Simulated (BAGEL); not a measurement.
# UHF/6-31G(d) (density fitting with cc-pvqz-jkfit, spherical functions) run of PO (Phosphorus monoxide)

What is the vertical doublet–quartet gap of PO (Phosphorus monoxide) at UHF/6-31G* (density fitting with cc-pvqz-jkfit, spherical functions)? 

Program for the calculation: BAGEL 1.2.2.

2 further runs of the same task are left out: 2 set aside as unsound or not needed.

**Experimental background.**

Q: How long is the bond?
A: Ultraviolet spectroscopy gives an equilibrium length $r_e = 1.4759$ Å [6]. An older compiled distance is $147.4$ pm [5]. Another old value, $1.449$ Å [4], is too short: it disagrees with the rotational constant below, whereas $1.4759$ Å fits it.

Q: What is the rotational constant?
A: For $^{31}\mathrm{P}^{16}\mathrm{O}$ in its $X\,^2\Pi$ ground state, the compiled $B_e$ is $0.7337$ cm$^{-1}$ [1].

Q: How far is the ground state split?
A: The two components of $X\,^2\Pi$ lie $223.8$ cm$^{-1}$ apart, an old value read from the heads of electronic bands [8].

Q: How strongly does PO bind an electron?
A: Compiled electron affinities of the neutral radical are $1.092$ eV [3] and $1.11$ eV [2], the latter being the older value. Spin-orbit coupling lowers neutral PO by half the doublet splitting, so a calculation without it overestimates the affinity by roughly $0.01$ eV on this account.

Q: How strong is the bond?
A: The compiled bond energy is $141$ kcal/mol [7]. Zero-point vibration takes up roughly $2$ kcal/mol of the well depth, so a static calculation should give a larger figure than a dissociation energy counted from the lowest vibrational level.

Sources

[1] a printed reference work, on spectroscopic constants of diatomic molecules
[2] a printed reference work, on molecular dipole moments, polarizabilities and electron affinities
[3] a printed reference work, on electron affinities of atoms and small molecules
[4] a printed reference work, on dissociation energies and lengths of chemical bonds
[5] a printed reference work, on bond energies and lengths of gaseous monoxides
[6] a printed reference work, on gas-phase molecular structures of inorganic molecules
[7] a printed reference work, on lone pairs, electronegativity and diatomic bond energies
[8] a printed reference work, on spectroscopic constants of diatomic molecules

This is context; the session makes no direct comparison.

## (1) The molecule

The species is PO (2 atoms), meant as a doublet with charge 0. As SMILES, `O=[P]`. Geometry: relaxed at PBE0-D4/def2-TZVP.

Bond lengths: O1–P2 1.474 Å.

## (2) The energy at UHF/6-31G(d) (density fitting with cc-pvqz-jkfit, spherical functions)

input.json

```json
{ "bagel" : [

{
  "title" : "molecule",
  "basis" : "6-31gs.json",
  "df_basis" : "cc-pvqz-jkfit",
  "angstrom" : "true",
  "geometry" : [
    { "atom" : "O", "xyz" : [       0.000000,       0.000000,      -0.009450 ] },
    { "atom" : "P", "xyz" : [       0.000000,       0.000000,       1.464540 ] }
  ]
},

{ "title" : "uhf", "nopen" : 1 },

{ "title" : "print", "file" : "orbitals.molden", "orbitals" : "true" }

]}
```

The basis set 6-31G* is read from a file made from the Basis Set Exchange's data (not shown).

Started as:

```sh
$ BAGEL_NUM_THREADS=1 BAGEL input.json > input.out
```

What it wrote:

```text
* using 1 threads per process

  ===============================================================
  ===============================================================

  *** Geometry ***

  { "atom" : "O", "xyz" : [      0.000000,      0.000000,     -0.017858 ] },
  { "atom" : "P", "xyz" : [      0.000000,      0.000000,      2.767579 ] },

  Number of auxiliary basis functions:      254

  Since a DF basis is specified, we compute 2- and 3-index integrals:
    o Being stored without compression. Storage requirement is 0.002 GB

  Number of basis functions:       32
  Number of electrons      :       23

    * METHOD: MOLECULE                             0.04

  *** Open-shell HF ***

  === Nuclear Repulsion ===
    43.0812049474

      * DIIS with orbital gradients will be used.

  === UHF iteration (6-31gs.json) ===
      0       -415.33699660          0.09244320           0.01
      1       -415.31965522          0.10532814           0.01
      2       -415.36014380          0.09263999           0.01
      3       -415.54531650          0.00261012           0.01
      4       -415.54586240          0.00065977           0.01
      5       -415.54593485          0.00022644           0.01
      6       -415.54595051          0.00012205           0.01
      7       -415.54595783          0.00007214           0.01
      8       -415.54596217          0.00003805           0.01
      9       -415.54596466          0.00001698           0.01
     10       -415.54596698          0.00000682           0.01
     11       -415.54596915          0.00000498           0.01
     12       -415.54597135          0.00000473           0.01
     13       -415.54597502          0.00000478           0.01
     14       -415.54597198          0.00000596           0.01
     15       -415.54598215          0.00000726           0.01
     16       -415.54598110          0.00000770           0.01
     17       -415.54598374          0.00000777           0.01
     18       -415.54598271          0.00000882           0.01
     19       -415.54598340          0.00000580           0.01
     20       -415.54597988          0.00000523           0.01
     21       -415.54598196          0.00000469           0.01
     22       -415.54597100          0.00000993           0.01
     23       -415.54599376          0.00002818           0.01
     24       -415.54599392          0.00002879           0.01
     25       -415.54599703          0.00006579           0.01
     26       -415.54599663          0.00004335           0.01
     27       -415.54599798          0.00001176           0.01
     28       -415.54599891          0.00000776           0.01
     29       -415.54599890          0.00000414           0.01
     30       -415.54599893          0.00000007           0.01
     31       -415.54599893          0.00000011           0.01
     32       -415.54599893          0.00000007           0.01
     33       -415.54599893          0.00000000           0.01
    * SCF iteration converged.

    * S^2 (UHF) is 0.7748

    * Permanent dipole moment:
           (   -0.000000,     0.000000,    -1.043899) a.u.

    * METHOD: UHF                                  0.32

    * METHOD: PRINT                                0.00

  ===============================================================
```

Run time: 0.48 s. Hardware: 1 thread of Arm Neoverse V1, shared host.

## (3) The quartet at the same level

input.json

```json
{ "bagel" : [

{
  "title" : "molecule",
  "basis" : "6-31gs.json",
  "df_basis" : "cc-pvqz-jkfit",
  "angstrom" : true,
  "geometry" : [
    { "atom" : "O", "xyz" : [    0.000000,    0.000000,   -0.009450 ] },
    { "atom" : "P", "xyz" : [    0.000000,    0.000000,    1.464540 ] }
  ]
},
{ "title" : "uhf", "nopen" : 3 },
{ "title" : "print", "file" : "orbitals.molden", "orbitals" : true }

]}
```

The basis set 6-31G* is read from a file made from the Basis Set Exchange's data (not shown).

Started as:

```sh
$ BAGEL_NUM_THREADS=1 BAGEL input.json > input.out
```

What it wrote:

```text
* using 1 threads per process

  ===============================================================
  ===============================================================

  *** Geometry ***

  { "atom" : "O", "xyz" : [      0.000000,      0.000000,     -0.017858 ] },
  { "atom" : "P", "xyz" : [      0.000000,      0.000000,      2.767579 ] },

  Number of auxiliary basis functions:      254

  Since a DF basis is specified, we compute 2- and 3-index integrals:
    o Being stored without compression. Storage requirement is 0.002 GB

  Number of basis functions:       32
  Number of electrons      :       23

    * METHOD: MOLECULE                             0.04

  *** Open-shell HF ***

  === Nuclear Repulsion ===
    43.0812049474

      * DIIS with orbital gradients will be used.

  === UHF iteration (6-31gs.json) ===
      0       -415.24697006          0.07174911           0.01
      1       -415.28135895          0.07159093           0.01
      2       -415.32116510          0.06109946           0.01
      3       -415.41322588          0.00188181           0.01
      4       -415.41420414          0.00079590           0.01
      5       -415.41446151          0.00059661           0.01
      6       -415.41460031          0.00050595           0.01
      7       -415.41471505          0.00037374           0.01
      8       -415.41477578          0.00024902           0.01
      9       -415.41481046          0.00020474           0.01
     10       -415.41484256          0.00005264           0.01
     11       -415.41484401          0.00001218           0.01
     12       -415.41484411          0.00000475           0.01
     13       -415.41484412          0.00000140           0.01
     14       -415.41484412          0.00000045           0.01
     15       -415.41484412          0.00000022           0.01
     16       -415.41484412          0.00000012           0.01
     17       -415.41484412          0.00000007           0.01
     18       -415.41484412          0.00000004           0.01
     19       -415.41484412          0.00000001           0.01
    * SCF iteration converged.

    * S^2 (UHF) is 3.7781

    * Permanent dipole moment:
           (   -0.000000,     0.000000,    -0.876709) a.u.

    * METHOD: UHF                                  0.21

    * METHOD: PRINT                                0.00

  ===============================================================
```

Run time: 0.38 s. Hardware: 1 thread of Arm Neoverse V1, shared host.

## (4) What came out

Level: UHF/6-31G* (density fitting with cc-pvqz-jkfit, spherical functions).

| quantity | value |
| --- | --- |
| doublet: total energy | -415.54600 Eh |
| doublet: dipole moment | 2.65 D |
| doublet: ⟨S²⟩ | 0.775 |
| quartet: total energy | -415.41484 Eh |
| quartet: dipole moment | 2.23 D |
| quartet: ⟨S²⟩ | 3.778 |
| vertical energy of the quartet above the doublet | 3.569 eV |

What this shows: At this shape the quartet lies 3.57 eV (82 kcal/mol) above the doublet.
